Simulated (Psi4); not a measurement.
# doublet [Cl2]−: levels of theory compared

Aim: a comparison of 6 runs (UHF/STO-3G, UHF/3-21G, UB3LYP/6-31G*, U-wB97X-V/aug-cc-pVTZ, UDSD-PBEP86/aug-cc-pVTZ, UHSE06/aug-cc-pVTZ) of doublet [Cl2]−. 

The calculation is run with Psi4 1.11.

3 further runs of the same task are left out: 3 that didn't finish.

**Experimental background.**

Molecular chlorine, $\mathrm{Cl_2}$: measured properties

Chlorine is a diatomic gas under ordinary conditions. The values below are compiled ones from reference works and describe the gaseous molecule.

Spectroscopy gives an equilibrium bond length of $0.1989\ \mathrm{nm}$ [7]. Another compilation has $1.99\ \text{Å}$ [2], and an old value from band spectra is $1.98\ \text{Å}$ [8]. The harmonic constant of the stretching vibration is listed as $559.7\ \mathrm{cm^{-1}}$ [2]. An older spectroscopic value of $564.9\ \mathrm{cm^{-1}}$ [7] is doubtful, since it lies above the usual harmonic constant of about $560\ \mathrm{cm^{-1}}$, and the observed fundamental is lower still.

The spectroscopic dissociation energy $D_0$ is $2.481\ \mathrm{eV}$ [7]. The bond dissociation energy at $298\ \mathrm{K}$, from thermochemical data, is $58.2\ \mathrm{kcal/mol}$ [5], or about $2.5\ \mathrm{eV}$; the same figure is also tabulated simply as the bond energy [6]. The value at $298\ \mathrm{K}$ is expected to exceed $D_0$ by about $0.04\ \mathrm{eV}$, because it includes the thermal enthalpy of the atoms and the molecule. A static calculation without spin-orbit coupling should give a well deeper than $D_0$ by roughly $0.1\ \mathrm{eV}$, about one third of it from zero-point energy and the rest from the spin-orbit lowering of the two free atoms.

The first ionization energy is given as $11.48 \pm 0.01\ \mathrm{eV}$ [1] and as $11.50\ \mathrm{eV}$ [2]. For the electron affinity there are two older values, $2.44\ \mathrm{eV}$ [13] and $2.5\ \mathrm{eV}$ [12]. Both are close to the accepted adiabatic affinity of about $2.4\ \mathrm{eV}$; the vertical affinity is much smaller, as the bond lengthens considerably in the anion.

The mean polarizability volume is $4.50\ \text{Å}^3$ from molar refraction [11]. Other compiled values are $4.6 \times 10^{-30}\ \mathrm{m^3}$ [10] and an older $46.1 \times 10^{-25}\ \mathrm{cm^3}$ [9], which agree with each other at about $4.6\ \text{Å}^3$.

The molar heat capacity of the gas at constant pressure is $34.13\ \mathrm{J\,K^{-1}\,mol^{-1}}$ at $288.15\ \mathrm{K}$ and $1\ \mathrm{atm}$ [4]. At constant volume it is $6.01\ \mathrm{cal\,K^{-1}\,mol^{-1}}$ at room temperature [3], slightly below the usual value of roughly $6.1$ in the same unit.

Sources

[1] a printed reference work, on ionization potentials of molecular species
[2] a printed reference work, on atomic polarizabilities and spectroscopic constants of diatomic molecules
[3] a printed reference work, on kinetic theory and specific heats of gases
[4] a printed reference work, on heat capacities of gases and energy equipartition
[5] a printed reference work, on bond dissociation energies of gaseous molecules
[6] a printed reference work, on lone pairs, electronegativity and diatomic bond energies
[7] a printed reference work, on molecular spectroscopy data for small molecules
[8] a printed reference work, on interatomic potentials and constants of diatomic molecules
[9] a printed reference work, on high-pressure gas chromatography with supercritical mobile phases
[10] a printed reference work, on induced dipole interactions and molecular polarizabilities
[11] a printed reference work, on dipole moments and polarizabilities of small molecules
[12] a printed reference work, on ionization and excitation processes in gas plasmas
[13] a printed reference work, on molecular dipole moments, polarizabilities and electron affinities

This is context; the session makes no direct comparison.

## Step 1: Starting point

[Cl2]−: 2 atoms, total charge -1, spin state doublet. SMILES of the parent species: `ClCl`. The shape is that of a PBE0-D4/def2-TZVP optimisation. That shape belongs to the parent species and isn't relaxed for this state.

Bond lengths: Cl1–Cl2 1.982 Å.

## Step 2: A single-point energy at UHF/STO-3G (run 1)

File cl2.json:

```json
{
 "schema_name": "qcschema_input",
 "schema_version": 1,
 "molecule": {
  "schema_name": "qcschema_molecule",
  "schema_version": 2,
  "symbols": ["Cl", "Cl"],
  "geometry": [1.59812249, -0.53214688, 0.81938525, -1.59812249, 0.53214688, -0.81938525],
  "molecular_charge": -1,
  "molecular_multiplicity": 2,
  "fix_symmetry": "c1",
  "fix_com": true,
  "fix_orientation": true
 },
 "driver": "energy",
 "model": {
  "method": "hf",
  "basis": "STO-3G"
 },
 "keywords": {
  "reference": "uhf",
  "puream": true,
  "e_convergence": 1e-09,
  "d_convergence": 1e-08,
  "scf_type": "pk",
  "maxiter": 100,
  "scf_properties": ["MULLIKEN_CHARGES", "DIPOLE", "MAYER_INDICES"]
 }
}
```

Command:

```sh
$ psi4 --qcschema cl2.json -n 1 --memory 2200MB
```

stdout:

```text
[...]
  Running in c1 symmetry.
[...]
  Nuclear repulsion =   77.144132400468280
[...]
  Multiplicity = 2
[...]
  Nalpha       = 18
  Nbeta        = 17
[...]
    Number of basis functions: 18
[...]
   @UHF iter   1:  -908.97555293225128   -1.80950e-01   2.31027e-03 ADIIS/DIIS
[...]
   @UHF iter   5:  -908.97677921217871   -3.75167e-12   1.56031e-09 DIIS
[...]
   @S^2 Observed:                7.500000000E-01
[...]
    Orbital Energies [Eh]
    ---------------------
    Alpha Occupied:
       1A   -103.249920     2A   -103.249862     3A     -9.962616
       4A     -9.960328     5A     -7.415477     6A     -7.413264
       7A     -7.397833     8A     -7.397833     9A     -7.396832
      10A     -7.396832    11A     -0.781172    12A     -0.601419
      13A     -0.244922    14A     -0.151159    15A     -0.151159
      16A     -0.033046    17A     -0.033046    18A      0.132822
    Alpha Virtual:
    Beta Occupied:
       1A   -103.243922     2A   -103.243868     3A     -9.953816
[...]
  @UHF Final Energy:  -908.97677921217871
   => Energetics <=
    Nuclear Repulsion Energy =             77.1441324004682798
    One-Electron Energy =               -1427.1368783733223609
    Two-Electron Energy =                 441.0159667606751555
    Total Energy =                       -908.9767792121788261
  UHF NO Occupations:
  HONO-2 :   16  A 2.0000000
  HONO-1 :   17  A 2.0000000
[...]
 Multipole Moments:
 ------------------------------------------------------------------------------------
     Multipole            Electronic (a.u.)      Nuclear  (a.u.)        Total (a.u.)
 ------------------------------------------------------------------------------------
 L = 1.  Multiply by 2.5417464519 to convert [e a0] to [Debye]
 Dipole X            :          0.0000000            0.0000000            0.0000000
 Dipole Y            :         -0.0000000            0.0000000           -0.0000000
 Dipole Z            :          0.0000000            0.0000000            0.0000000
 Magnitude           :                                                    0.0000000
[...]
  Mulliken Charges: (a.u.)
   Center  Symbol    Alpha    Beta     Spin     Total
       1    CL     9.00000  8.50000  0.50000 -0.50000
       2    CL     9.00000  8.50000  0.50000 -0.50000
   Total alpha = 18.00000, Total beta = 17.00000, Total charge = -1.00000
  Mayer Bond Indices:
  Total Bond Index:
  Irrep: 1 Size: 2 x 2
                 1                   2
[...]
```

The result, in JSON:

```text
{
 "driver": "energy",
 "model": {
  "method": "hf",
  "basis": "STO-3G"
 },
 "success": true,
 "return_result": -908.9767792121787,
 "properties": {
  "calcinfo_nbasis": 18,
  "calcinfo_nmo": 18,
  "calcinfo_nalpha": 18,
  "calcinfo_nbeta": 17,
  "calcinfo_natom": 2,
  "nuclear_repulsion_energy": 77.14413240046828,
  "return_energy": -908.9767792121787,
  "scf_one_electron_energy": -1427.1368783733224,
  "scf_two_electron_energy": 441.01596676067516,
  "scf_dipole_moment": [4.1300296516055823e-14, -6.716849298982197e-15, 1.6986412276764895e-14],
  "scf_total_energy": -908.9767792121787,
  "scf_iterations": 5
 }
}
```

Wall time 4.8 s (1 thread of Intel Xeon at 2.50GHz (Skylake/Cascade Lake), shared host); peak memory 0.18 GiB.

## Step 3: Energy and gradient at UHF/3-21G (run 2)

File job.dat:

```
memory 2.2 GB

molecule geom {
  -1 2
  Cl     0.845690    -0.281600     0.433600
  Cl    -0.845690     0.281600    -0.433600
  symmetry c1
  no_reorient
  no_com
}

set basis 3-21G
set reference uhf
set puream true
set e_convergence 1e-09
set d_convergence 1e-08
set scf_type pk
set maxiter 100

e, wfn = gradient('scf', return_wfn=True)
oeprop(wfn, 'DIPOLE', 'MAYER_INDICES', 'MULLIKEN_CHARGES', title='SCF')
```

Command:

```sh
$ psi4 -i job.dat -o job.out -n 1
```

job.out, cut to the lines that bear on the results:

```text
[...]
  Running in c1 symmetry.
[...]
  Nuclear repulsion =   77.144132576525465
[...]
  Multiplicity = 2
[...]
  Nalpha       = 18
  Nbeta        = 17
[...]
    Number of basis functions: 26
[...]
   @UHF iter   1:  -914.50973339459210   -3.79794e-02   7.74730e-03 DIIS/ADIIS
[...]
   @UHF iter   9:  -914.53519049099441   -4.20641e-12   6.61823e-09 DIIS
[...]
   @S^2 Observed:                7.539708134E-01
[...]
  @UHF Final Energy:  -914.53519049099441
   => Energetics <=
    Nuclear Repulsion Energy =             77.1441325765254646
    One-Electron Energy =               -1429.3626071047679034
    Two-Electron Energy =                 437.6832840372480291
    Total Energy =                       -914.5351904909944096
  UHF NO Occupations:
  HONO-2 :   16  A 1.9995687
  HONO-1 :   17  A 1.9988324
[...]
  -Total Gradient:
     Atom            X                  Y                   Z
    ------   -----------------  -----------------  -----------------
       1       -0.248024497391     0.082587825877    -0.127166481892
       2        0.248024497391    -0.082587825877     0.127166481892
[...]
 Multipole Moments:
 ------------------------------------------------------------------------------------
     Multipole            Electronic (a.u.)      Nuclear  (a.u.)        Total (a.u.)
 ------------------------------------------------------------------------------------
 L = 1.  Multiply by 2.5417464519 to convert [e a0] to [Debye]
 Dipole X            :          0.0000000            0.0000000            0.0000000
 Dipole Y            :         -0.0000000            0.0000000           -0.0000000
 Dipole Z            :          0.0000000            0.0000000            0.0000000
 Magnitude           :                                                    0.0000000
[...]
  Mulliken Charges: (a.u.)
   Center  Symbol    Alpha    Beta     Spin     Total
       1    CL     9.00000  8.50000  0.50000 -0.50000
       2    CL     9.00000  8.50000  0.50000 -0.50000
   Total alpha = 18.00000, Total beta = 17.00000, Total charge = -1.00000
  Mayer Bond Indices:
  Total Bond Index:
  Irrep: 1 Size: 2 x 2
                 1                   2
[...]
```

Wall time 4.2 s (1 thread of Intel Xeon at 2.50GHz (Skylake/Cascade Lake), shared host); peak memory 0.18 GiB.

Runs 3 to 5 aren't shown in full; the table further down has their settings and results.

## Step 4: The energy at UHSE06/aug-cc-pVTZ (run 6)

File input.in:

```
memory 2200 mb

molecule mol {
  -1 2
  Cl     0.845690    -0.281600     0.433600
  Cl    -0.845690     0.281600    -0.433600
  symmetry c1
}

set {
  basis aug-cc-pVTZ
  reference uks
  puream true
  e_convergence 1e-09
  d_convergence 1e-08
  scf_type pk
  dft_radial_points 99
  dft_spherical_points 590
  maxiter 100
}

e_tot, wfn = energy("hse06", return_wfn=True)
```

Command:

```sh
$ psi4 input.in input.out -n 1
```

input.out:

```text
[...]
  Running in c1 symmetry.
[...]
  Nuclear repulsion =   77.144132576525436
[...]
  Multiplicity = 2
[...]
  Nalpha       = 18
  Nbeta        = 17
[...]
    Number of basis functions: 100
[...]
   @UKS iter   1:  -920.07423687927826    1.91779e-02   4.16178e-03 ADIIS/DIIS
[...]
   @UKS iter  10:  -920.17073944437482   -6.70752e-12   2.23091e-09 DIIS
[...]
   @S^2 Observed:                7.526330189E-01
[...]
    Orbital Energies [Eh]
    ---------------------
    Alpha Occupied:
       1A   -101.493668     2A   -101.493659     3A     -9.290598
       4A     -9.290561     5A     -7.026585     6A     -7.026418
       7A     -7.014724     8A     -7.014724     9A     -7.014723
      10A     -7.014723    11A     -0.689255    12A     -0.522085
      13A     -0.230378    14A     -0.162154    15A     -0.162154
      16A     -0.055293    17A     -0.055293    18A      0.061150
    Alpha Virtual:
      19A      0.161148    20A      0.182079    21A      0.198506
      22A      0.198506    23A      0.218813    24A      0.218813
      25A      0.225698    26A      0.327056    27A      0.372894
[...]
  @UKS Final Energy:  -920.17073944437482
   => Energetics <=
    Nuclear Repulsion Energy =             77.1441325765254362
    One-Electron Energy =               -1432.9927688220923301
    Two-Electron Energy =                 478.8567722287510833
    DFT Exchange-Correlation Energy =     -43.1788754275589568
    Empirical Dispersion Energy =           0.0000000000000000
    VV10 Nonlocal Energy =                  0.0000000000000000
    Total Energy =                       -920.1707394443748171
[...]
 Multipole Moments:
 ------------------------------------------------------------------------------------
     Multipole            Electronic (a.u.)      Nuclear  (a.u.)        Total (a.u.)
 ------------------------------------------------------------------------------------
 L = 1.  Multiply by 2.5417464519 to convert [e a0] to [Debye]
 Dipole X            :          0.0000000            0.0000000            0.0000000
 Dipole Y            :          0.0000000            0.0000000            0.0000000
 Dipole Z            :          0.0000000            0.0000000            0.0000000
 Magnitude           :                                                    0.0000000
[...]
```

Wall time 70 s (1 thread of Intel Xeon at 2.50GHz (Skylake/Cascade Lake), shared host); peak memory 0.98 GiB.

## Step 5: The series

```csv
run,level,task,properties,energy (Eh),HOMO energy (eV),LUMO energy (eV),⟨S²⟩,wall time
1,UHF/STO-3G,energy,"(mulliken, dipole, mayer)",-908.976779,3.61,16.21,0.750,4.8 s
2,UHF/3-21G,gradient,"(dipole, mayer, mulliken)",-914.535190,-1.04,9.70,0.754,4.2 s
3,UB3LYP/6-31G* (Cartesian functions),energy,–,-920.364046,2.49,5.25,0.752,9 s
4,U-wB97X-V/aug-cc-pVTZ,energy,–,-920.290305,-0.57,5.43,0.754,74 s
5,UDSD-PBEP86/aug-cc-pVTZ (density fitting for correlation),energy,–,-919.808541,-0.22,4.97,0.759,35 s
6,UHSE06/aug-cc-pVTZ,energy,–,-920.170739,1.66,3.55,0.753,70 s
```

## Step 6: Results

```
                                 quantity          value
                      run 6: total energy  -920.17074 Eh
run 6: HOMO energy (highest over α and β)        1.66 eV
 run 6: LUMO energy (lowest over α and β)        3.55 eV
                              run 6: ⟨S²⟩          0.753
```

Totals of different functionals can't be ranked against each other. In runs 1, 3, 6 the HOMO lies above zero, so the outermost electron may be held by the basis alone. In run 1 the basis is minimal, so the values are rough. All runs together took 3.3 min, the longest 74 s.
